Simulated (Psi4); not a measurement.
# PH (SMILES [PH]) at UHF/6-31G(d) (density fitting with cc-pvtz-jkfit, spherical functions, sweep point 4)

Wanted: a geometry optimisation of PH. 

Program for the calculation: Psi4 1.11.

11 further runs of the same task are left out: 11 set aside as unsound or not needed.

**What is known from experiment.**

The values here are for the free PH radical in the gas phase and its deuterated form PD, all taken from reference works. For the X ³Σ⁻ ground state, an equilibrium P–H bond length of 1.422 Å is tabulated [2]. Rotational analysis of the emission bands of ³¹P²H gives r₀ = 1.429 Å in the same state and 1.461 Å in the excited A ³Π state [3], so the bond lengthens by 0.032 Å on excitation. The r₀ values are effective lengths for the lowest vibrational level and include zero-point motion, which makes them longer than the equilibrium length by roughly 0.01 Å.

The rotational constants B₀, from the electronic emission spectrum, are 8.412 cm⁻¹ (X ³Σ⁻) and 8.025 cm⁻¹ (A ³Π) for ³¹P¹H, and 4.363 and 4.175 cm⁻¹ for the same two states of ³¹P²H [3]. Deuteration nearly halves B₀ because it almost doubles the reduced mass, while the drop from X to A in both isotopologues reflects the longer bond of the excited state. These constants also refer to the lowest vibrational level, and so lie slightly below the equilibrium constants.

The harmonic frequency ωₑ of the ground state is tabulated as 2380 cm⁻¹ [2], but this is an old value, and later measurements give about 2365 cm⁻¹. The electron affinity of the neutral radical is 1.03 eV [1].

Sources

[1] a printed reference work, on molecular dipole moments, polarizabilities and electron affinities
[2] a printed reference work, on ab initio calculations of small molecule properties
[3] a printed reference work, on spectroscopic constants of diatomic molecules

The runs below aren't set against these values.

## 1. The structure to begin with

The species is PH (2 atoms), meant as a triplet with charge 0. SMILES: `[PH]`. The shape is that of a PBE0-D4/def2-TZVP optimisation. The run starts from this shape.

Bond lengths: P1–H2 1.428 Å.

## 2. A geometry optimisation at UHF/6-31G(d) (density fitting with cc-pvtz-jkfit, spherical functions, sweep point 4)

The input, job.dat:

```
memory 1.6 GB

molecule system {
  0 3
  P      0.000000     0.000000    -0.014610
  H      0.000000     0.000000     1.413680
  symmetry c1
}

set basis 6-31G*
set reference uhf
set puream true
set scf_type df
set df_basis_scf cc-pvtz-jkfit
set g_convergence gau_tight
set geom_maxiter 50
set maxiter 100

E, wfn = optimize("scf", return_wfn=True)
print_variables()
```

Command:

```sh
$ psi4 -i job.dat -o job.out -n 1
```

job.out:

```text
[...]
  Running in c1 symmetry.
[...]
  Nuclear repulsion =    5.557455530774563
[...]
  Multiplicity = 3
[...]
  Nalpha       = 9
  Nbeta        = 7
[...]
    Number of basis functions: 20
[...]
   @DF-UHF iter   1:  -341.25003641647805   -5.93123e-01   5.18565e-03 ADIIS/DIIS
[...]
   @DF-UHF iter   6:  -341.26375788196782   -1.70530e-13   2.15964e-09 DIIS
[...]
   @S^2 Observed:                2.019687262E+00
[...]
  @DF-UHF Final Energy:  -341.26375788196782
   => Energetics <=
    Nuclear Repulsion Energy =              5.6277104500499666
    One-Electron Energy =                -483.3073689387894660
    Two-Electron Energy =                 136.4159006067716859
    Total Energy =                       -341.2637578819678197
  UHF NO Occupations:
  HONO-2 :    7  A 1.9905232
  HONO-1 :    8  A 1.0000000
[...]
 Multipole Moments:
 ------------------------------------------------------------------------------------
     Multipole            Electronic (a.u.)      Nuclear  (a.u.)        Total (a.u.)
 ------------------------------------------------------------------------------------
 L = 1.  Multiply by 2.5417464519 to convert [e a0] to [Debye]
 Dipole X            :          0.0000000            0.0000000            0.0000000
 Dipole Y            :         -0.0000000            0.0000000           -0.0000000
 Dipole Z            :         -1.0418302            1.3214895            0.2796594
 Magnitude           :                                                    0.2796594
[...]
  -Total Gradient:
     Atom            X                  Y                   Z
    ------   -----------------  -----------------  -----------------
       1        0.000000000000    -0.000000000000     0.000002060358
       2       -0.000000000000     0.000000000000    -0.000002060357
[...]
    Final optimized geometry and variables:
    Molecular point group: c1
    Full point group: C_inf_v
    Geometry (in Angstrom), charge = 0, multiplicity = 3:
    P            0.000000000000     0.000000000000    -0.044447340211
    H            0.000000000000     0.000000000000     1.366012247307
  Variable Map:
  ----------------------------------------------------------------------------
  "CURRENT ENERGY"           =>    -341.263757881968
  "CURRENT REFERENCE ENERGY" =>    -341.263757881968
  "DD SOLVATION ENERGY"      =>       0.000000000000
  "HF KINETIC ENERGY"        =>     341.393518506890
  "HF POTENTIAL ENERGY"      =>    -682.657276388857
  "HF TOTAL ENERGY"          =>    -341.263757881968
[...]
```

On the terminal:

```text
Optimizer: Optimization complete!
```

Run time: 5.1 s. Hardware: 1 thread of Intel Xeon at 2.70GHz, shared host; peak memory 0.21 GiB.

Step by step:

```tsv
step	energy from the first frame kept (eV)	largest force (eV/Å)
0	0.0000	0.3993
1	-0.0036	0.0526
2	-0.0036	0.0024
3	-0.0036	0.0001
```

After the run. Bond lengths: P1–H2 1.410 Å.

## 3. Outcome

Level: UHF/6-31G* (density fitting with cc-pvtz-jkfit, spherical functions, sweep point 4).

| quantity | value |
| --- | --- |
| total energy at the end | -341.26376 Eh |
| dipole moment | 0.71 D |
| HOMO energy (highest over α and β) | -10.47 eV |
| LUMO energy (lowest over α and β) | 1.37 eV |
| bond length | 1.410 Å |
| ⟨S²⟩ | 2.020 |

At the final geometry: Bond lengths: P1–H2 1.410 Å. The optimisation took 4 steps and changed the energy by -0.004 eV.
